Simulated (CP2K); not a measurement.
# CsF (SMILES [F][Cs]) at GFN1-xTB

What is the vertical ionisation energy of CsF at GFN1-xTB? 

Program for the calculation: CP2K 2026.2.

6 further runs of the same task are left out: 4 that didn't finish, 2 set aside as unsound or not needed.

**What is known from experiment.**

Caesium fluoride, CsF: the free molecule in the gas phase

All values here are taken from reference works.

Microwave spectroscopy gives an equilibrium Cs–F distance $r_e$ of $2.3454$ Å [4]. Another compilation lists the equilibrium distance as $2.35$ Å [3], and a third gives an average bond length of $2.347$ Å [2]. The equilibrium distance corresponds to the minimum of a calculated potential curve, whereas averaging over zero-point motion lengthens the bond by a few thousandths of an ångström.

Electrical or spectroscopic measurement gives a dipole moment of $7.884$ D [2]. The compiled values of $7.88$ D [3] and $7.9$ D [1] agree with it to within rounding. Zero-point vibration makes the dipole moment of the ground vibrational level slightly larger than that computed at the equilibrium distance.

Ion appearance measurements on the vapour place the threshold for forming the parent ion CsF$^+$ at $8.75 \pm 0.1$ eV [5].

Thermochemical experiment gives $116.2$ kcal/mol for atomization to Cs and F [6], or about $5.0$ eV. This is an old value, and later work gives about $122$ kcal/mol. Two further compiled bond energies are $502$ kJ/mol [7], about $5.2$ eV, and $127$ kcal/mol [8], about $5.5$ eV. Both are also old: later values are somewhat higher than the first, near $519$ kJ/mol, and slightly lower than the second. A calculated dissociation energy is therefore better compared with the later values, at about $5.3$ to $5.4$ eV, than with any of these three.

Sources

[1] a printed reference work, on ionic character and dipole moments of diatomics
[2] a printed reference work, on dipole moments and ionic character of diatomics
[3] a printed reference work, on bond lengths and dipole moments of small molecules
[4] a printed reference work, on gas-phase structures of small inorganic molecules
[5] a printed reference work, on appearance potentials of alkali halide vapours
[6] a printed reference work, on bond energies and atomization of binary compounds
[7] a printed reference work, on melting points, boiling points and bond dissociation energies
[8] a printed reference work, on polar covalence and bond energies of gaseous halides

The runs below aren't set against these values.

**1. Starting point**

The species is CsF (2 atoms), meant as a singlet with charge 0. As SMILES, `[F][Cs]`. The bond length is the measured one.

Bond lengths: F1–Cs2 2.345 Å.

**2. A single-point energy at GFN1-xTB**

File gas.inp:

```
&GLOBAL
 PROJECT gas
 RUN_TYPE ENERGY
 PRINT_LEVEL MEDIUM
&END

&FORCE_EVAL
 METHOD QS
 &DFT
  ! Quickstep
  &QS
   METHOD XTB
   EPS_DEFAULT 1.0E-10
   &XTB
    GFN_TYPE 1
    CHECK_ATOMIC_CHARGES F
   &END
  &END
  ! isolated system
  &POISSON
   PERIODIC NONE
   POISSON_SOLVER ANALYTIC
  &END
  &SCF
   SCF_GUESS ATOMIC
   EPS_SCF 1.0E-07
   MAX_SCF 50
   &OT
    MINIMIZER DIIS
    PRECONDITIONER FULL_ALL
   &END
   &OUTER_SCF
    EPS_SCF 1.0E-07
    MAX_SCF 5
   &END
  &END
  &PRINT
   &MOMENTS
    PERIODIC F
    REFERENCE COM
    MAX_MOMENT 1
   &END
   &MO_CUBES
    NLUMO 3
    NHOMO -1
    WRITE_CUBE F
   &END
   &HIRSHFELD OFF
   &END
  &END
 &END
 ! structure
 &SUBSYS
  &CELL
   ABC 16 16 18.3
   PERIODIC NONE
  &END
  &COORD
   F      0.000000     0.000000     0.000000
   Cs     0.000000     0.000000     2.345351
  &END
  &TOPOLOGY
   &CENTER_COORDINATES
   &END
  &END
 &END
&END
```

Launch:

```console
$ OMP_NUM_THREADS=1 cp2k.psmp gas.inp > gas.out
```

The log of the run:

```text
CP2K| version string:                                       CP2K version 2026.2
[...]
 GLOBAL| Method name                                                        CP2K
[...]
 GLOBAL| Run type                                                         ENERGY
[...]
                             - Atoms:                                          2
[...]
                             - Spherical basis functions:                      8
[...]
 Number of electrons:                                                          8
[...]
     1 OT DIIS     0.15E+00    0.0     0.16061927        -5.3755095700 -5.38E+00
[...]
    17 OT DIIS     0.15E+00    0.0     0.00000004        -5.4298187687 -1.69E-14
  *** SCF run converged in    17 steps ***
[...]
 TB_DIPOLE| Moment [Debye]         -0.00000000      -0.00000000       7.73284500
 TB_DIPOLE| Derivative [a.u.]       0.00000000       0.00000000       0.00000000
[...]
 ENERGY| Total FORCE_EVAL ( QS ) energy [hartree]             -5.429818768734303
[...]
```

It took 0.46 s on 1 thread of Arm Neoverse V1, shared host.

**3. The doublet cation at the same level**

File run.inp:

```
&GLOBAL
  PROJECT run
  RUN_TYPE ENERGY
  PRINT_LEVEL MEDIUM
&END GLOBAL

&FORCE_EVAL
  METHOD QS
  &DFT
    CHARGE 1
    MULTIPLICITY 2
    SPIN_POLARIZED T
    &QS
      METHOD XTB
      EPS_DEFAULT 1.0E-10
      &XTB
        GFN_TYPE 1
        CHECK_ATOMIC_CHARGES F
      &END XTB
    &END QS
    &POISSON
      PERIODIC NONE
      POISSON_SOLVER ANALYTIC
    &END POISSON
    &SCF
      SCF_GUESS ATOMIC
      EPS_SCF 1.0E-07
      MAX_SCF 50
      &OT
        MINIMIZER DIIS
        PRECONDITIONER FULL_ALL
      &END OT
      &OUTER_SCF
        EPS_SCF 1.0E-07
        MAX_SCF 5
      &END OUTER_SCF
    &END SCF
    &PRINT
      &MOMENTS
        PERIODIC F
        REFERENCE COM
        MAX_MOMENT 1
      &END MOMENTS
      &MO_CUBES
        NLUMO 3
        NHOMO -1
        WRITE_CUBE F
      &END MO_CUBES
      &HIRSHFELD OFF
      &END HIRSHFELD
    &END PRINT
  &END DFT
  &SUBSYS
    &CELL
      ABC 16 16 18.3
      PERIODIC NONE
    &END CELL
    &COORD
      F      0.000000     0.000000     0.000000
      Cs     0.000000     0.000000     2.345351
    &END COORD
    &TOPOLOGY
      &CENTER_COORDINATES
      &END CENTER_COORDINATES
    &END TOPOLOGY
  &END SUBSYS
&END FORCE_EVAL
```

Launch:

```console
$ OMP_NUM_THREADS=1 cp2k.psmp -i run.inp -o run.out
```

The log of the run:

```text
CP2K| version string:                                       CP2K version 2026.2
[...]
 GLOBAL| Method name                                                        CP2K
[...]
 GLOBAL| Run type                                                         ENERGY
[...]
                             - Atoms:                                          2
[...]
                             - Spherical basis functions:                      8
[...]
 Number of electrons:                                                          4
[...]
     1 OT DIIS     0.15E+00    0.0     0.00312180        -4.9086136564 -4.91E+00
[...]
     6 OT DIIS     0.15E+00    0.0     0.00000005        -4.9087338052 -8.47E-13
  *** SCF run converged in     6 steps ***
[...]
 TB_DIPOLE| Moment [Debye]          0.00000000       0.00000000       1.03076546
 TB_DIPOLE| Derivative [a.u.]       0.00000000       0.00000000       0.00000000
[...]
 ENERGY| Total FORCE_EVAL ( QS ) energy [hartree]             -4.908733805163031
[...]
```

Run time: 0.42 s. Hardware: 1 thread of Arm Neoverse V1, shared host.

**4. Summary of results**

At GFN1-xTB:

| quantity | value |
| --- | --- |
| singlet CsF: total energy | -5.42982 Eh |
| singlet CsF: dipole moment (from atomic charges alone) | 7.73 D |
| singlet CsF: HOMO energy | -8.88 eV |
| singlet CsF: dispersion energy | -0.28 kJ/mol |
| doublet cation: total energy | -4.90873 Eh |
| doublet cation: HOMO energy (highest over α and β) | -21.30 eV |
| doublet cation: dispersion energy | -0.28 kJ/mol |
| vertical ionisation energy (to the doublet cation) | 14.179 eV |

Removing an electron at fixed nuclei costs 14.18 eV (1368 kJ/mol). No empirical shift is applied, and without it xTB methods put this difference several eV too high. The dipole (singlet CsF) comes from point charges on the atoms alone, without atomic dipoles, so it is partial.
